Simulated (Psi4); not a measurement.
# S2O (Disulfur monoxide) at MP2/def2-TZVP

What is the vertical ionisation energy of S2O (Disulfur monoxide) at MP2/def2-TZVP? 

The calculation is run with Psi4 1.11.

**What is known from experiment.**

The species is the bent gas-phase molecule with the atom order S–S–O; all the values are compiled ones from reference works. Its geometry comes from infrared and microwave spectroscopy and is given under several definitions of structure, which treat zero-point vibration differently and so need not coincide. The S–O distance is 1.45621 ± 0.00013 Å as the equilibrium value r_e, 1.4554 ± 0.0003 Å in the mass-dependent structure r_m^ρ, 1.4586 ± 0.0019 Å in the substitution structure r_s and 1.457 ± 0.015 Å in the effective structure r_0 [4]. These span about 0.003 Å, and the gap of 0.0008 Å between r_e and r_m^ρ exceeds their combined uncertainties. For comparison with a computed energy minimum, r_e is the appropriate S–O distance, since the other three are not defined at the minimum. The S–S distance is 1.8840 ± 0.0002 Å (r_m^ρ), 1.8852 ± 0.0022 Å (r_s) and 1.887 ± 0.012 Å (r_0) [4], three values that agree within their uncertainties. Of these, r_m^ρ is designed to approximate the equilibrium distance most closely, but the S–O results show that it can depart from r_e by more than its quoted error. The S–S–O angle depends little on the definition: it is 117.876 ± 0.004° at equilibrium, 117.89 ± 0.01° for r_m^ρ, 117.91 ± 0.17° for r_s and 118.01 ± 0.43° for r_0 [4], while another compilation gives an r_0 angle of 118° [3].

The rotational constants from rotational spectroscopy, in the A-reduction, are A = 41915.44 MHz, B = 5059.1 MHz and C = 4507.16 MHz [6]. A second compilation lists A₀ = 1.398 cm⁻¹, B₀ = 0.169 cm⁻¹ and C₀ = 0.150 cm⁻¹ for the ground vibrational level [3], and the two sets agree after conversion of units, to the digits given. With B and C close together and A much larger, the molecule is a near-prolate asymmetric top. The total electric dipole moment is 1.47 D [5]. The first ionisation energy of the SSO isomer is 10.584 ± 0.005 eV [2]. The enthalpy of formation of the ideal gas from the elements at 0 K is −12.75 ± 0.25 kcal/mol [1]. This enthalpy includes the molecule's zero-point energy, roughly 3 kcal/mol, which has to be added to a static electronic energy, with the corresponding terms for the elements, before the two are compared.

Sources

[1] a printed reference work, on enthalpies of formation of small gas molecules
[2] a printed reference work, on ionisation energies of gas-phase atoms and small molecules
[3] a printed reference work, on rotational constants and geometry of small molecules
[4] a printed reference work, on Structures of small inorganic molecules from spectroscopy
[5] a printed reference work, on electric dipole moments of small molecules
[6] a printed reference work, on rotational and centrifugal distortion constants of asymmetric rotors

The runs below aren't set against these values.

## 1. Starting point

S2O has 3 atoms, charge 0, and is taken as a singlet. As SMILES, `O=S=S`. The shape is that of a PBE0-D4/def2-TZVP optimisation.

Bond lengths: O1–S2 1.453 Å, S2–S3 1.880 Å. Angles: O1–S2–S3 117.8°.

## 2. The energy at MP2/def2-TZVP

Contents of input.in:

```
memory 2200 MB

molecule {
  0 1
  O      0.85345701     2.27526805     0.93195623
  S      0.99989189    -0.38835762     0.28145581
  S     -1.85333000    -1.88691043    -1.21341204
  units bohr
  symmetry c1
  no_reorient
  no_com
}

set {
  basis           def2-TZVP
  puream          true
  e_convergence   1e-09
  d_convergence   1e-08
  scf_type        pk
  num_frozen_docc 11
  mp2_type        conv
}

energy("mp2")
```

Launch:

```
psi4 -n 1 input.in input.out
```

input.out:

```text
[...]
  Running in c1 symmetry.
[...]
  Nuclear repulsion =  142.341724245657076
[...]
  Multiplicity = 1
[...]
  Nalpha       = 20
  Nbeta        = 20
[...]
    Number of basis functions: 105
[...]
   @RHF iter   1:  -869.82681724554948   -1.48760e-01   4.86941e-03 DIIS/ADIIS
[...]
   @RHF iter  15:  -869.93216334172018   -2.27374e-13   1.66178e-09 DIIS
[...]
    Orbital Energies [Eh]
    ---------------------
    Doubly Occupied:
       1A    -92.141269     2A    -91.992736     3A    -20.605771
       4A     -9.128114     5A     -8.997881     6A     -6.809102
       7A     -6.808914     8A     -6.807334     9A     -6.678397
      10A     -6.677322    11A     -6.676374    12A     -1.432603
      13A     -1.082646    14A     -0.813130    15A     -0.637912
      16A     -0.634286    17A     -0.609437    18A     -0.457643
      19A     -0.419236    20A     -0.405153
[...]
  @RHF Final Energy:  -869.93216334172018
   => Energetics <=
    Nuclear Repulsion Energy =            142.3417242456570762
    One-Electron Energy =               -1484.9172518558091269
    Two-Electron Energy =                 472.6433642684318102
    Total Energy =                       -869.9321633417201838
[...]
 Multipole Moments:
 ------------------------------------------------------------------------------------
     Multipole            Electronic (a.u.)      Nuclear  (a.u.)        Total (a.u.)
 ------------------------------------------------------------------------------------
 L = 1.  Multiply by 2.5417464519 to convert [e a0] to [Debye]
 Dipole X            :          7.0461965           -6.8273537            0.2188428
 Dipole Y            :         17.5044039          -18.2021444           -0.6977405
 Dipole Z            :          7.3546560           -7.4556498           -0.1009938
 Magnitude           :                                                    0.7381963
[...]
	SCS-MP2 Total Energy (a.u.)        :  -870.50438690397812
	SOS-MP2 Total Energy (a.u.)        :  -870.49578316114309
	SCSN-MP2 Total Energy (a.u.)       :  -870.20650746131594
[...]
	SOS-PI-MP2 Total Energy (a.u.)     :  -870.53913853186793
[...]
	MP2 Total Energy (a.u.)            :  -870.52159438964804
[...]
```

It took 9.9 s on 1 thread of Intel Xeon Platinum 8259CL at 2.50GHz (Skylake/Cascade Lake), shared host; peak memory 0.68 GiB.

## 3. The doublet cation

Contents of input.in:

```
memory 2.2 GB

molecule {
  1 2
  O      0.85345701     2.27526805     0.93195623
  S      0.99989189    -0.38835762     0.28145581
  S     -1.85333000    -1.88691043    -1.21341204
  units bohr
  symmetry c1
  no_reorient
  no_com
}

set reference uhf
set puream true
set e_convergence 1e-09
set d_convergence 1e-08
set scf_type pk
set num_frozen_docc 11
set mp2_type conv
set maxiter 100

energy("mp2/def2-TZVP")
```

Launch:

```
psi4 -i input.in -o input.out -n 1
```

input.out:

```text
[...]
  Running in c1 symmetry.
[...]
  Nuclear repulsion =  142.341724245657076
[...]
  Multiplicity = 2
[...]
  Nalpha       = 20
  Nbeta        = 19
[...]
    Number of basis functions: 105
[...]
   @UHF iter   1:  -869.39769523788073    2.80362e-01   5.20630e-03 DIIS/ADIIS
[...]
   @UHF iter  27:  -869.58213641372504    2.31921e-11   8.83419e-09 DIIS
[...]
   @S^2 Observed:                7.818930818E-01
[...]
    Orbital Energies [Eh]
    ---------------------
    Alpha Occupied:
       1A    -92.414014     2A    -92.327454     3A    -20.893762
       4A     -9.402458     5A     -9.330040     6A     -7.083077
       7A     -7.080925     8A     -7.080770     9A     -7.025057
      10A     -7.006295    11A     -7.004452    12A     -1.707369
      13A     -1.401319    14A     -1.102018    15A     -0.918880
      16A     -0.910444    17A     -0.871556    18A     -0.769748
      19A     -0.724488    20A     -0.715405
    Alpha Virtual:
      21A     -0.276834    22A     -0.112611    23A     -0.087407
      24A      0.069835    25A      0.095171    26A      0.098045
[...]
  @UHF Final Energy:  -869.58213641372504
   => Energetics <=
    Nuclear Repulsion Energy =            142.3417242456570762
    One-Electron Energy =               -1473.3720445828259926
    Two-Electron Energy =                 461.4481839234437643
    Total Energy =                       -869.5821364137250384
  UHF NO Occupations:
  HONO-2 :   18  A 1.9936292
  HONO-1 :   19  A 1.9929528
[...]
 Multipole Moments:
 ------------------------------------------------------------------------------------
     Multipole            Electronic (a.u.)      Nuclear  (a.u.)        Total (a.u.)
 ------------------------------------------------------------------------------------
 L = 1.  Multiply by 2.5417464519 to convert [e a0] to [Debye]
 Dipole X            :          6.3918380           -6.8273537           -0.4355157
 Dipole Y            :         16.6540548          -18.2021444           -1.5480896
 Dipole Z            :          6.8773716           -7.4556498           -0.5782783
 Magnitude           :                                                    1.7089942
[...]
	SCS-MP2 Total Energy (a.u.)        :  -870.11383594486381
	SOS-MP2 Total Energy (a.u.)        :  -870.06638236978074
	SCSN-MP2 Total Energy (a.u.)       :  -869.83269129016412
[...]
	SOS-PI-MP2 Total Energy (a.u.)     :  -870.14709002912332
[...]
	MP2 Total Energy (a.u.)            :  -870.12803543568748
[...]
```

Wall time 13 s (1 thread of Intel Xeon Platinum 8259CL at 2.50GHz (Skylake/Cascade Lake), shared host); peak memory 0.68 GiB.

## 4. Results

Level: MP2/def2-TZVP, 11 core orbitals frozen.

```
                                                                  quantity          value
                                                 singlet S2O: total energy  -870.52159 Eh
                          singlet S2O: HOMO energy (Hartree–Fock orbitals)      -11.02 eV
                          singlet S2O: LUMO energy (Hartree–Fock orbitals)       -0.61 eV
                        singlet S2O: HOMO–LUMO gap (Hartree–Fock orbitals)       10.42 eV
                 singlet S2O: correlation energy (11 core orbitals frozen)     -589.4 mEh
                                              doublet cation: total energy  -870.12804 Eh
doublet cation: HOMO energy (Hartree–Fock orbitals) (highest over α and β)      -18.68 eV
 doublet cation: LUMO energy (Hartree–Fock orbitals) (lowest over α and β)       -8.17 eV
              doublet cation: correlation energy (11 core orbitals frozen)     -545.9 mEh
                         doublet cation: ⟨S²⟩ of the reference determinant          0.782
                        vertical ionisation energy (to the doublet cation)      10.709 eV
```

What this shows: Removing an electron at fixed nuclei costs 10.71 eV (1033 kJ/mol).
